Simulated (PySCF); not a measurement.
# SiH3Br (SMILES [SiH3]Br): PBE/def2-TZVP

Aim: the energy change on altering one bond length of SiH3Br at PBE/def2-TZVP, from 2 runs. Input form: a Python script.

Program for the calculation: PySCF 2.14.0.

1 further run of the same task is left out (set aside as unsound or not needed).

**What is known from experiment.**

All values here refer to gaseous SiH₃Br and are taken from reference compilations.

Microwave spectroscopy gives the Si–Br bond length. One compilation lists 2.210 Å [4]; another lists 2.209 Å [3], an old value that is labelled as an equilibrium length but is probably an effective one. An effective length includes zero-point motion and would normally exceed the minimum-energy distance by a few thousandths of an ångström, more than the difference between the two entries.

Four of the molecule's six fundamentals, all from vibrational spectroscopy, are given here. The two Si–H stretches nearly coincide, with the symmetric ν₁ (a₁) at 2200 cm⁻¹ and the degenerate ν₄ (e) at 2196 cm⁻¹ [2]. The symmetric SiH₃ deformation ν₂ (a₁) lies at 930 cm⁻¹, and the Si–Br stretch ν₃ (a₁) at 430 cm⁻¹ [2]. These are observed transitions, not harmonic frequencies. Anharmonicity matters most for the Si–H stretches, whose harmonic wavenumbers lie higher by roughly 80 cm⁻¹, far more than the separation of ν₁ and ν₄.

Gas-phase measurement of the electric dipole moment gives a total of 1.33 ± 0.03 D [1].

Photoelectron spectroscopy of the gas gives a Si 2p binding energy of 108.0 eV [5], quoted as one energy for the 2p level as a whole.

Sources

[1] a printed reference work, on gas-phase electric dipole moments of inorganic molecules
[2] a printed reference work, on vibrational frequencies of small polyatomic molecules
[3] a printed reference work, on microwave rotational spectra and molecular bond lengths
[4] a printed reference work, on gas-phase molecular structures of inorganic molecules
[5] a printed reference work, on core-level binding energies from photoelectron spectroscopy

This is context; the session makes no direct comparison.

## Step 1: The molecule

SiH3Br has 5 atoms, charge 0, and is taken as a singlet. SMILES: `[SiH3]Br`. The coordinates come from a PBE0-D4/def2-TZVP relaxation.

Bond lengths: Si1–Br2 2.219 Å, Si1–H3 1.481 Å, Si1–H4 1.481 Å, Si1–H5 1.481 Å. Angles: Br2–Si1–H3 108.4°, Br2–Si1–H4 108.4°, Br2–Si1–H5 108.4°, H3–Si1–H4 110.5°, H3–Si1–H5 110.5°, H4–Si1–H5 110.5°.

## Step 2: The energy at PBE/def2-TZVP

run.py

```python
from pyscf import gto, dft

mol = gto.M(
    atom=[
    ('Si', (-0.147420, 0.056100, -0.043220)),
    ('Br', (1.853020, -0.705130, 0.543250)),
    ('H', (-1.064550, -0.105170, 1.107850)),
    ('H', (-0.625550, -0.731350, -1.202270)),
    ('H', (-0.015510, 1.485560, -0.405610)),
],
    basis='def2-tzvp',
    verbose=3,
    max_memory=1860,
    spin=0,
)

myscf = dft.RKS(mol)
myscf.xc = 'pbe'
myscf.conv_tol = 1e-10
myscf.grids.level = 5
myscf.kernel()
if not myscf.converged:
    myscf = myscf.newton().run(myscf.mo_coeff, myscf.mo_occ)

e_tot = myscf.e_tot
print('E = %.10f Eh' % e_tot)
```

Launch:

```
$ OMP_NUM_THREADS=1 python run.py
```

The log of the run:

```text
converged SCF energy = -2864.94837425106
E = -2864.9483742511 Eh
```

Wall time 12 s (1 thread of Arm Neoverse V2, shared host); peak memory 0.53 GiB.

## Step 3: The distorted shape, same level

input.py

```python
from pyscf import gto, dft

molecule = gto.Mole()
molecule.atom = '''
Si    -0.007548     0.552393     0.575355
Br     3.772736    -0.886123     1.683623
H     -1.740672     0.247637     2.750563
H     -1.182118    -1.382051    -2.271961
H      0.241726     3.253681    -0.109462
'''
molecule.max_memory = 1860
molecule.charge = 0
molecule.unit = 'bohr'
molecule.verbose = 3
molecule.basis = 'def2-tzvp'
molecule.build()

mf = dft.RKS(molecule)
mf.xc = 'pbe'
mf.grids.level = 5
mf.conv_tol = 1e-10
mf.kernel()
if not mf.converged:
    mf = mf.newton().run(mf.mo_coeff, mf.mo_occ)

etot = mf.e_tot
print('E = %.10f Eh' % etot)
```

Launch:

```
$ OMP_NUM_THREADS=1 python input.py
```

The log of the run:

```text
converged SCF energy = -2864.9152192855
E = -2864.9152192855 Eh
```

Run time: 13 s. Hardware: 1 thread of Arm Neoverse V2, shared host; peak memory 0.53 GiB.

## Step 4: What came out

At PBE/def2-TZVP:

| quantity | value |
| --- | --- |
| first shape: total energy | -2864.94837 Eh |
| first shape: dipole moment | 1.19 D |
| first shape: HOMO energy | -7.21 eV |
| first shape: LUMO energy | -1.24 eV |
| first shape: HOMO–LUMO gap | 5.97 eV |
| distorted shape: total energy | -2864.91522 Eh |
| distorted shape: dipole moment | 1.02 D |
| distorted shape: HOMO energy | -7.09 eV |
| distorted shape: LUMO energy | -1.63 eV |
| distorted shape: HOMO–LUMO gap | 5.46 eV |
| energy change with the Si1–H4 bond stretched from 1.481 to 1.925 Å | 0.902 eV |

**Reading.** With the Si1–H4 bond stretched from 1.481 to 1.925 Å the energy rises by 0.90 eV (87.0 kJ/mol). The first shape isn't relaxed at this level, so the change isn't measured from a minimum.
